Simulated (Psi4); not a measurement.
# One shape, several levels: doublet PH+

Wanted: a comparison of 6 runs (U-r2SCAN/cc-pVTZ, UB2PLYP/cc-pVTZ, UDSD-PBEP86/cc-pVTZ, UCC3/cc-pVTZ, UOMP2/cc-pVTZ, UMP3/cc-pVTZ) of doublet PH+. 

The calculation is run with Psi4 1.11.

2 further runs of the same task are left out: 1 that didn't finish, 1 set aside as unsound or not needed.

**What is known from experiment.**

The values here are for the free PH radical in the gas phase and its deuterated form PD, all taken from reference works. For the X ³Σ⁻ ground state, an equilibrium P–H bond length of 1.422 Å is tabulated [2]. Rotational analysis of the emission bands of ³¹P²H gives r₀ = 1.429 Å in the same state and 1.461 Å in the excited A ³Π state [3], so the bond lengthens by 0.032 Å on excitation. The r₀ values are effective lengths for the lowest vibrational level and include zero-point motion, which makes them longer than the equilibrium length by roughly 0.01 Å.

The rotational constants B₀, from the electronic emission spectrum, are 8.412 cm⁻¹ (X ³Σ⁻) and 8.025 cm⁻¹ (A ³Π) for ³¹P¹H, and 4.363 and 4.175 cm⁻¹ for the same two states of ³¹P²H [3]. Deuteration nearly halves B₀ because it almost doubles the reduced mass, while the drop from X to A in both isotopologues reflects the longer bond of the excited state. These constants also refer to the lowest vibrational level, and so lie slightly below the equilibrium constants.

The harmonic frequency ωₑ of the ground state is tabulated as 2380 cm⁻¹ [2], but this is an old value, and later measurements give about 2365 cm⁻¹. The electron affinity of the neutral radical is 1.03 eV [1].

Sources

[1] a printed reference work, on molecular dipole moments, polarizabilities and electron affinities
[2] a printed reference work, on ab initio calculations of small molecule properties
[3] a printed reference work, on spectroscopic constants of diatomic molecules

The runs below aren't set against these values.

**1. The system as given**

PH+ has 2 atoms, charge +1, and is taken as a doublet. SMILES of the parent species: `[PH]`. The coordinates come from a PBE0-D4/def2-TZVP relaxation. That shape belongs to the parent species and isn't relaxed for this state.

Bond lengths: P1–H2 1.428 Å.

**2. Energy and gradient at U-r2SCAN/cc-pVTZ (run 1)**

hp.xyz

```xyz
2
HP
P      0.000000     0.000000    -0.014610
H      0.000000     0.000000     1.413680
```

job.py

```python
import psi4

psi4.set_memory(1600000000)
psi4.set_num_threads(1)
psi4.set_output_file('output.dat', False)

with open('hp.xyz') as f:
    atoms = ''.join(f.readlines()[2:])
molecule = psi4.geometry('1 2\n' + atoms + 'symmetry c1')

options = {'basis': 'cc-pVTZ', 'reference': 'uks', 'puream': True, 'e_convergence': 1e-09, 'd_convergence': 1e-08, 'scf_type': 'pk', 'dft_radial_points': 99, 'dft_spherical_points': 590, 'maxiter': 100}
psi4.set_options(options)

result, w = psi4.gradient("r2scan", return_wfn=True)
psi4.oeprop(w, "LOWDIN_CHARGES", "DIPOLE", "QUADRUPOLE", title="R2SCAN")
print('gradient / Eh bohr^-1')
print(result.np.round(6))
print(f'energy = {w.energy():.10f} Eh')
```

On the command line:

```
$ python job.py
```

output.dat:

```text
[...]
  Running in c1 symmetry.
[...]
  Nuclear repulsion =    5.557455530774563
[...]
  Multiplicity = 2
[...]
  Nalpha       = 8
  Nbeta        = 7
[...]
    Number of basis functions: 48
[...]
   @UKS iter   1:  -341.46644390444811    6.31382e-02   3.44634e-03 ADIIS/DIIS
[...]
   @UKS iter  28:  -341.47915208281700   -1.70530e-13   1.49282e-09 DIIS
[...]
   @S^2 Observed:                7.588268265E-01
[...]
  @UKS Final Energy:  -341.47915208281700
   => Energetics <=
    Nuclear Repulsion Energy =              5.5574555307745630
    One-Electron Energy =                -477.3742256006504476
    Two-Electron Energy =                 153.5553799898325451
    DFT Exchange-Correlation Energy =     -23.2177620027736431
    Empirical Dispersion Energy =           0.0000000000000000
    VV10 Nonlocal Energy =                  0.0000000000000000
    Total Energy =                       -341.4791520828169951
[...]
  -Total Gradient:
     Atom            X                  Y                   Z
    ------   -----------------  -----------------  -----------------
       1        0.000000000000    -0.000000000000     0.003015208758
       2        0.000000000000    -0.000000000000    -0.003207316005
[...]
 Multipole Moments:
 ------------------------------------------------------------------------------------
     Multipole            Electronic (a.u.)      Nuclear  (a.u.)        Total (a.u.)
 ------------------------------------------------------------------------------------
 L = 1.  Multiply by 2.5417464519 to convert [e a0] to [Debye]
 Dipole X            :         -0.0000000            0.0000000           -0.0000000
 Dipole Y            :          0.0000000            0.0000000            0.0000000
 Dipole Z            :         -0.9738954            1.3381952            0.3642998
 Magnitude           :                                                    0.3642998
 L = 2.  Multiply by 1.3450342976 to convert [e a0^2] to [Debye ang]
 Quadrupole XX       :         -8.2277034            0.0000000           -8.2277034
 Quadrupole XY       :          0.0000211            0.0000000            0.0000211
[...]
```

On the terminal:

```text
gradient / Eh bohr^-1
[[ 0.       -0.        0.003015]
 [ 0.       -0.       -0.003207]]
energy = -341.4791520828 Eh
```

Wall time 18 s (1 thread of Intel Xeon Platinum 8488C (Sapphire Rapids), shared host); peak memory 0.79 GiB.

**3. A single-point energy at UB2PLYP/cc-pVTZ (density fitting for correlation) (run 2)**

hp.json

```json
{
 "schema_name": "qcschema_input",
 "schema_version": 1,
 "molecule": {
  "schema_name": "qcschema_molecule",
  "schema_version": 2,
  "symbols": ["P", "H"],
  "geometry": [0.0, 0.0, -0.0276089, 0.0, 0.0, 2.67146803],
  "molecular_charge": 1,
  "molecular_multiplicity": 2,
  "fix_symmetry": "c1"
 },
 "driver": "energy",
 "model": {
  "method": "b2plyp",
  "basis": "cc-pVTZ"
 },
 "keywords": {
  "reference": "uks",
  "puream": true,
  "e_convergence": 1e-09,
  "d_convergence": 1e-08,
  "scf_type": "pk",
  "dft_radial_points": 99,
  "dft_spherical_points": 590,
  "num_frozen_docc": 5,
  "maxiter": 100
 }
}
```

On the command line:

```
$ psi4 --qcschema hp.json -n 1 --memory 1600MB
```

stdout:

```text
[...]
  Running in c1 symmetry.
[...]
  Nuclear repulsion =    5.557455526100918
[...]
  Multiplicity = 2
[...]
  Nalpha       = 8
  Nbeta        = 7
[...]
    Number of basis functions: 48
[...]
   @UKS iter   1:  -341.34702819478093   -8.36441e-02   3.12111e-03 DIIS/ADIIS
[...]
   @UKS iter  11:  -341.36441730215603   -5.68434e-13   1.58715e-09 DIIS
[...]
   @S^2 Observed:                7.578649261E-01
[...]
    Orbital Energies [Eh]
    ---------------------
    Alpha Occupied:
       1A    -78.709163     2A     -7.353989     3A     -5.409744
       4A     -5.406251     5A     -5.396517     6A     -1.025995
       7A     -0.711268     8A     -0.627090
    Alpha Virtual:
       9A     -0.420895    10A     -0.181564    11A     -0.032457
      12A      0.020562    13A      0.033689    14A      0.035165
      15A      0.038908    16A      0.063061    17A      0.063978
      18A      0.073053    19A      0.197814    20A      0.349783
      21A      0.604617    22A      0.607478    23A      0.864324
      24A      1.000655    25A      1.002959    26A      1.005564
[...]
  @UKS Final Energy:  -341.36441730215603
   => Energetics <=
    Nuclear Repulsion Energy =              5.5574555261009175
    One-Electron Energy =                -477.3871680758567209
    Two-Electron Energy =                 141.5510591837492029
    DFT Exchange-Correlation Energy =     -11.0857639361494194
    Empirical Dispersion Energy =           0.0000000000000000
    VV10 Nonlocal Energy =                  0.0000000000000000
    Total Energy =                       -341.3644173021560277
[...]
 Multipole Moments:
 ------------------------------------------------------------------------------------
     Multipole            Electronic (a.u.)      Nuclear  (a.u.)        Total (a.u.)
 ------------------------------------------------------------------------------------
 L = 1.  Multiply by 2.5417464519 to convert [e a0] to [Debye]
 Dipole X            :         -0.0000000            0.0000000           -0.0000000
 Dipole Y            :          0.0000000            0.0000000            0.0000000
 Dipole Z            :         -0.9794559            1.3381952            0.3587393
 Magnitude           :                                                    0.3587393
[...]
```

The result, in JSON:

```text
{
 "driver": "energy",
 "model": {
  "method": "b2plyp",
  "basis": "cc-pVTZ"
 },
 "success": true,
 "return_result": -341.394987417224,
 "properties": {
  "calcinfo_nbasis": 48,
  "calcinfo_nmo": 48,
  "calcinfo_nalpha": 8,
  "calcinfo_nbeta": 7,
  "calcinfo_natom": 2,
  "nuclear_repulsion_energy": 5.5574555261009175,
  "return_energy": -341.394987417224,
  "scf_one_electron_energy": -477.3871680758567,
  "scf_two_electron_energy": 141.5510591837492,
  "scf_xc_energy": -11.08576393614942,
  "scf_dipole_moment": [-5.653691576259842e-15, 1.6724502773472025e-16, 0.358739335631479],
  "scf_total_energy": -341.364417302156,
  "scf_iterations": 11
 }
}
```

It took 4.8 s on 1 thread of Intel Xeon Platinum 8488C (Sapphire Rapids), shared host; peak memory 0.56 GiB.

**4. A single-point energy at UDSD-PBEP86/cc-pVTZ (density fitting for correlation) (run 3)**

calc.in

```
memory 1600 mb

molecule {
  1 2
  P      0.00000000     0.00000000    -0.02760890
  H      0.00000000     0.00000000     2.67146803
  units bohr
  symmetry c1
}

set reference uks
set puream true
set e_convergence 1e-09
set d_convergence 1e-08
set scf_type pk
set dft_radial_points 99
set dft_spherical_points 590
set num_frozen_docc 5
set maxiter 100

energy_value, wavefunction = energy("dsd-pbep86/cc-pVTZ", return_wfn=True)
print_variables()
```

On the command line:

```
$ psi4 calc.in calc.out -n 1
```

calc.out:

```text
[...]
  Running in c1 symmetry.
[...]
  Nuclear repulsion =    5.557455526100918
[...]
  Multiplicity = 2
[...]
  Nalpha       = 8
  Nbeta        = 7
[...]
    Number of basis functions: 48
[...]
   @UKS iter   1:  -341.14639056574231   -1.34826e-01   3.43479e-03 DIIS/ADIIS
[...]
   @UKS iter  11:  -341.17280199848625   -2.38742e-12   4.02160e-09 DIIS
[...]
   @S^2 Observed:                7.612351167E-01
[...]
    Orbital Energies [Eh]
    ---------------------
    Alpha Occupied:
       1A    -79.366022     2A     -7.578932     3A     -5.568828
       4A     -5.560707     5A     -5.553609     6A     -1.077106
       7A     -0.743939     8A     -0.664270
    Alpha Virtual:
       9A     -0.386839    10A     -0.150291    11A     -0.004042
      12A      0.051491    13A      0.068364    14A      0.069981
      15A      0.072213    16A      0.089296    17A      0.095409
      18A      0.105551    19A      0.229200    20A      0.391200
      21A      0.645610    22A      0.648336    23A      0.911650
      24A      1.060076    25A      1.062278    26A      1.065665
[...]
  @UKS Final Energy:  -341.17280199848625
   => Energetics <=
    Nuclear Repulsion Energy =              5.5574555261009175
    One-Electron Energy =                -477.3627536907087574
    Two-Electron Energy =                 137.2174809555583295
    DFT Exchange-Correlation Energy =      -6.5849847894367572
    Empirical Dispersion Energy =           0.0000000000000000
    VV10 Nonlocal Energy =                  0.0000000000000000
    Total Energy =                       -341.1728019984862499
[...]
 Multipole Moments:
 ------------------------------------------------------------------------------------
     Multipole            Electronic (a.u.)      Nuclear  (a.u.)        Total (a.u.)
 ------------------------------------------------------------------------------------
 L = 1.  Multiply by 2.5417464519 to convert [e a0] to [Debye]
 Dipole X            :         -0.0000000            0.0000000           -0.0000000
 Dipole Y            :         -0.0000000            0.0000000           -0.0000000
 Dipole Z            :         -0.9628620            1.3381952            0.3753332
 Magnitude           :                                                    0.3753332
[...]
```

It took 4.2 s on 1 thread of Intel Xeon Platinum 8488C (Sapphire Rapids), shared host; peak memory 0.56 GiB.

Runs 4 to 5 aren't shown in full; the table further down has their settings and results.

**5. A single-point energy at UMP3/cc-pVTZ (run 6)**

job.in

```
memory 1600 MB

molecule system {
  1 2
  P      0.00000000     0.00000000    -0.02760890
  H      0.00000000     0.00000000     2.67146803
  units bohr
  symmetry c1
}

set globals {
  basis cc-pVTZ
  reference uhf
  puream true
  e_convergence 1e-09
  d_convergence 1e-08
  scf_type pk
  num_frozen_docc 5
  maxiter 100
  mp_type conv
}

e_tot, wfn = energy('mp3', return_wfn=True)
```

On the command line:

```
$ psi4 -n 1 job.in job.out
```

job.out:

```text
[...]
  Running in c1 symmetry.
[...]
  Nuclear repulsion =    5.557455526100918
[...]
  Multiplicity = 2
[...]
  Nalpha       = 8
  Nbeta        = 7
[...]
    Number of basis functions: 48
[...]
   @UHF iter   1:  -340.90277917548912   -2.25744e-01   3.99045e-03 ADIIS/DIIS
[...]
   @UHF iter  12:  -340.94271766918365   -9.09495e-13   3.52998e-09 DIIS
[...]
   @S^2 Observed:                7.666266681E-01
[...]
    Orbital Energies [Eh]
    ---------------------
    Alpha Occupied:
       1A    -80.364581     2A     -7.898869     3A     -5.802046
       4A     -5.786663     5A     -5.784066     6A     -1.141023
       7A     -0.783547     8A     -0.708257
    Alpha Virtual:
       9A     -0.327072    10A     -0.100529    11A      0.038230
      12A      0.111249    13A      0.129590    14A      0.130862
      15A      0.131608    16A      0.135777    17A      0.143039
      18A      0.153410    19A      0.275036    20A      0.460741
      21A      0.717200    22A      0.721014    23A      0.987133
      24A      1.154235    25A      1.154320    26A      1.161227
[...]
  @UHF Final Energy:  -340.94271766918365
   => Energetics <=
    Nuclear Repulsion Energy =              5.5574555261009175
    One-Electron Energy =                -477.3385623654763776
    Two-Electron Energy =                 130.8383891701918174
    Total Energy =                       -340.9427176691836507
  UHF NO Occupations:
  HONO-2 :    6  A 1.9996898
  HONO-1 :    7  A 1.9919696
[...]
 Multipole Moments:
 ------------------------------------------------------------------------------------
     Multipole            Electronic (a.u.)      Nuclear  (a.u.)        Total (a.u.)
 ------------------------------------------------------------------------------------
 L = 1.  Multiply by 2.5417464519 to convert [e a0] to [Debye]
 Dipole X            :         -0.0000000            0.0000000           -0.0000000
 Dipole Y            :          0.0000000            0.0000000            0.0000000
 Dipole Z            :         -0.9584453            1.3381952            0.3797500
 Magnitude           :                                                    0.3797500
[...]
	SCS-MP2 Total Energy (a.u.)        :  -341.04023332967586
	SOS-MP2 Total Energy (a.u.)        :  -341.04428690019620
[...]
	SOS-PI-MP2 Total Energy (a.u.)     :  -341.05209991796642
[...]
	MP2 Total Energy (a.u.)            :  -341.03212618863512
[...]
	SCS-MP3 Total Energy (a.u.)        :  -341.04507900499834
[...]
	MP3 Total Energy (a.u.)            :  -341.05150888992506
[...]
```

Wall time 2.7 s (1 thread of Intel Xeon Platinum 8488C (Sapphire Rapids), shared host); peak memory 0.39 GiB.

**6. All runs side by side**

```tsv
run	level	task	frozen core orbitals	energy (Eh)	HOMO energy (eV)	LUMO energy (eV)	⟨S²⟩	wall time
1	U-r2SCAN/cc-pVTZ	gradient	0	-341.479152	-15.05	-14.04	0.759	18 s
2	UB2PLYP/cc-pVTZ (density fitting for correlation)	energy	5	-341.394987	-17.06	-11.45	0.758	4.8 s
3	UDSD-PBEP86/cc-pVTZ (density fitting for correlation)	energy	5	-341.222963	-18.08	-10.53	0.761	4.2 s
4	UCC3/cc-pVTZ	energy	5	-341.061191	-19.27	-8.90	0.767	11 s
5	UOMP2/cc-pVTZ (density fitting for correlation)	energy	5	-341.033495	-19.27	-8.90	0.767	7.8 s
6	UMP3/cc-pVTZ	energy	5	-341.051509	-19.27	-8.90	0.767	2.7 s
```

**7. Outcome**

```
                                                         quantity          value
                                              run 6: total energy  -341.05151 Eh
run 6: HOMO energy (Hartree–Fock orbitals) (highest over α and β)      -19.27 eV
 run 6: LUMO energy (Hartree–Fock orbitals) (lowest over α and β)       -8.90 eV
               run 6: correlation energy (5 core orbitals frozen)     -108.8 mEh
                         run 6: ⟨S²⟩ of the reference determinant          0.767
```

**Reading.** Totals of different functionals can't be ranked against each other. All runs together took 49 s, the longest 18 s.
